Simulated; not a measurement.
**One shape, several levels: doublet H2Se+**

Aim: a comparison of 6 runs (UHF/STO-3G, U-r2SCAN0/STO-3G, UCAM-B3LYP/STO-3G, USVWN5/STO-3G, UBCCD(T)/STO-3G, UCCSD(T)/STO-3G) of doublet H2Se+. 

The results are computed with an electronic-structure code.

43 further runs of the same task are left out: 2 that didn't finish, 41 set aside as unsound or not needed.

**What is known from experiment.**

All values here are for gaseous H₂Se and are taken from reference works.

Infrared spectroscopy gives the three fundamentals of the ground state, X ¹A₁: the symmetric stretch ν₁ at 2344.5 cm⁻¹, the bend ν₂ at 1034.2 cm⁻¹ and the antisymmetric stretch ν₃ at 2357.8 cm⁻¹ [1]. The two stretches are thus only 13.3 cm⁻¹ apart. These are observed transitions, not harmonic wavenumbers. Anharmonicity places the stretches roughly 90 cm⁻¹, and the bend roughly 20 cm⁻¹, below the harmonic values that a static calculation yields.

Infrared and microwave spectroscopy together give the ground-state rotational constants A₀ = 8.1703 cm⁻¹, B₀ = 7.7272 cm⁻¹ and C₀ = 3.9013 cm⁻¹ [1]. They are averaged over the zero-point vibration, which makes C₀ slightly smaller than the constant of the equilibrium geometry. The same techniques give a ground-state H–Se–H angle of 91° [1].

Other compiled structural data agree closely with this angle, at 91.0° [3] and 90.6° [5]. The Se–H bond length is listed as 1.46 Å [3] and as 1.47 Å [4]; the longer figure is an old one, and the usual length is 1.46 Å. The compiled angles and lengths describe the geometry well enough for a general check, but they are not a fine test of a calculated structure.

Ultraviolet absorption shows a diffuse A–X band with its maximum at 1970 Å [1], or about 6.3 eV. This is the position of greatest absorption, not the origin of the electronic transition. Rydberg series in the ultraviolet converge to a first ionisation potential of 9.881 eV [1]. Another compiled value for the first ionisation energy is 9.892 ± 0.005 eV [2], higher by 0.011 eV, or about twice the quoted uncertainty.

For the electric dipole moment, a compiled value of 0.4 D [3] is old and coarse. It is well below the usual value of about 0.63 D and is a poor reference for a calculated moment.

Sources

[1] a printed reference work, on molecular constants of electronic states of triatomic hydrides
[2] a printed reference work, on ionisation energies of gas-phase atoms and small molecules
[3] a printed reference work, on dipole moments and bond data of small molecules
[4] a printed reference work, on XH stretching frequencies of simple hydrides
[5] a printed reference work, on bond lengths and angles of gas-phase molecules

This is context; the session makes no direct comparison.

**1. The molecule**

H2Se+ has 3 atoms, charge +1, and is taken as a doublet. SMILES of the parent species: `[SeH2]`. Geometry: a GFN2-xTB relaxation, a rough one for these elements and not checked as a minimum. That shape belongs to the parent species and isn't relaxed for this state.

Bond lengths: Se1–H2 1.438 Å, Se1–H3 1.438 Å. Angles: H2–Se1–H3 91.2°.

**2. A single-point energy at UHF/STO-3G (run 1)**

File molecule.yaml:

```yaml
crystal:
  periodic: [false, false, false]
  atoms:
    - {symbol: Se, position_ang: [0.549910, -0.269430, 0.274820]}
    - {symbol: H, position_ang: [0.044450, 1.070610, 0.141020]}
    - {symbol: H, position_ang: [-0.594360, -0.801190, -0.415830]}
basis:
  gaussian: {orbitals: STO-3G}
magnetization: {spin_polarized: true, initial_magnetization: 1}
hamiltonian: {xc: hf}
accuracy: high
total_charge: 1
```

Launch:

```
dft run molecule.yaml --threads 1 --pin off --max-ram 2610MiB --events-out events.jsonl --progress --plain --runs-dir runs
```

Output:

```text
Warning: RAYON_NUM_THREADS=1 ignored (pool sized by the plan → 1); use --threads N
Functional definition: HF
  name "HF"
  exchange = exact_x
  correlation = 0
236 factors; integrals over basis functions are off by at most 3.9e-9 eV
mean field evaluation 1: about -64611.2707 eV, gradient 4.3e0 eV
mean field evaluation 2: about -64611.2822 eV, gradient 4.4e0 eV
mean field evaluation 4: about -64611.4746 eV, gradient 4.5e-1 eV
mean field evaluation 8: about -64611.4804 eV, gradient 3.5e-7 eV
mean field -64611.48036466 eV, -2374.4281081670 hartree, gradient 3.6e-8 eV, S^2 0.757444; 0 other end points of the search recorded, 0 dependent functions left out
reference -64611.48036466 eV, -2374.4281081670 hartree; 18, 17 occupied and 2, 3 virtual orbitals, 236 factors
Total energy: -64611.48036466 eV, -2374.4281081670 hartree
```

It took 0.12 s on 1 thread of Arm Neoverse V1, shared host.

**3. A single-point energy at U-r2SCAN0/STO-3G (run 2)**

molecule.yaml: that of step 2 with these lines changed.

```diff
@@ -8,5 +8,5 @@
   gaussian: {orbitals: STO-3G}
+total_charge: 1
+hamiltonian: {xc: {name: r2SCAN0}}
+accuracy: high
 magnetization: {spin_polarized: true, initial_magnetization: 1}
-hamiltonian: {xc: hf}
-accuracy: high
-total_charge: 1
```

Launch:

```
dft run molecule.yaml --threads 1 --pin off --max-ram 2610MiB --events-out events.jsonl --progress --plain --runs-dir runs
```

Output:

```text
Warning: RAYON_NUM_THREADS=1 ignored (pool sized by the plan → 1); use --threads N
Functional definition: r2SCAN0
  name "r2SCAN0"
  parameter a = 0.25
  parameter k0 = 0.174
  parameter k1 = 0.065
  parameter a1 = 4.9479
  exchange = (1 - a)*r2scan_x(k0 = k0, k1 = k1, a1 = a1) + a*exact_x
  correlation = r2scan_c
236 factors; integrals over basis functions are off by at most 3.9e-9 eV
mean field evaluation 1: about -64651.2463 eV, gradient 2.8e0 eV
mean field evaluation 2: about -64651.3171 eV, gradient 1.2e0 eV
mean field evaluation 4: about -64651.3326 eV, gradient 7.5e-2 eV
mean field evaluation 8: about -64651.3165 eV, gradient 7.9e-4 eV
mean field evaluation 16: about -64651.3165 eV, gradient 3.8e-8 eV
mean field -64651.31648415 eV, -2375.8920585563 hartree, gradient 3.8e-8 eV, S^2 0.753104; 0 other end points of the search recorded, 0 dependent functions left out
reference -64651.31648460 eV, -2375.8920585729 hartree; 18, 17 occupied and 2, 3 virtual orbitals, 236 factors
Total energy: -64651.31648460 eV, -2375.8920585729 hartree
```

Run time: 3.3 s. Hardware: 1 thread of Arm Neoverse V1, shared host; peak memory 0.17 GiB.

Runs 3 to 5 aren't shown in full; the table further down has their settings and results.

**4. The energy at UCCSD(T)/STO-3G (run 6)**

File in.yaml:

```yaml
crystal:
  periodic: [false, false, false]
  atoms:
    - {symbol: Se, position_ang: [0.549910, -0.269430, 0.274820]}
    - {symbol: H, position_ang: [0.044450, 1.070610, 0.141020]}
    - {symbol: H, position_ang: [-0.594360, -0.801190, -0.415830]}
basis:
  gaussian:
    orbitals: STO-3G
total_charge: 1
magnetization:
  spin_polarized: true
  initial_magnetization: 1
correlation:
  method: ccsd_t
  frozen_orbitals: {H: 0, Se: 9}
accuracy: high
scf:
  omitted_lower_state_checks: [cluster_reference, increment]
```

Launch:

```
dft run in.yaml --threads 1 --pin off --max-ram 2610MiB --events-out events.jsonl --progress --plain --runs-dir runs
```

Output:

```text
Warning: RAYON_NUM_THREADS=1 ignored (pool sized by the plan → 1); use --threads N
[... 11 lines left out ...]
9 core orbitals not correlated: weight in the atoms' cores, before any rotation towards them, 1.000 or more for the frozen orbitals, at most 0.000 for the correlated occupied ones
[... 19 lines left out ...]
Total energy: -64612.51202148 eV, -2374.4660208557 hartree
Checks for a lower state left out: cluster_reference, increment
```

It took 0.2 s on 1 thread of Arm Neoverse V1, shared host.

**5. The series**

| run | level | frozen core orbitals | energy (Eh) | ⟨S²⟩ | wall time |
| --- | --- | --- | --- | --- | --- |
| 1 | UHF/STO-3G | – | -2374.428108 | 0.757 | 0.12 s |
| 2 | U-r2SCAN0/STO-3G | – | -2375.892059 | 0.753 | 3.3 s |
| 3 | UCAM-B3LYP/STO-3G | – | -2375.804062 | 0.752 | 1.4 s |
| 4 | USVWN5/STO-3G | – | -2372.083992 | 0.751 | 0.64 s |
| 5 | UBCCD(T)/STO-3G | 9 | -2374.466021 | 0.757 | 0.24 s |
| 6 | UCCSD(T)/STO-3G | 9 | -2374.466021 | 0.757 | 0.2 s |

**6. Outcome**

| quantity | value |
| --- | --- |
| run 6: total energy | -2374.46602 Eh |
| run 6: correlation energy (9 core orbitals frozen) | -37.9 mEh |
| run 6: (T) correction | -0.03 mEh |
| run 6: ⟨S²⟩ of the reference determinant | 0.757 |
| run 6: T1 diagnostic | 0.004 |

What this shows: Below the UHF energy at the same shape and in the same basis (STO-3G): UBCCD(T) -37.9 mEh; UCCSD(T) -37.9 mEh. Totals of different functionals can't be ranked against each other. In runs 1, 2, 3, 4, 5, 6 the basis is minimal, so the values are rough. All runs together took 5.9 s, the longest 3.3 s.
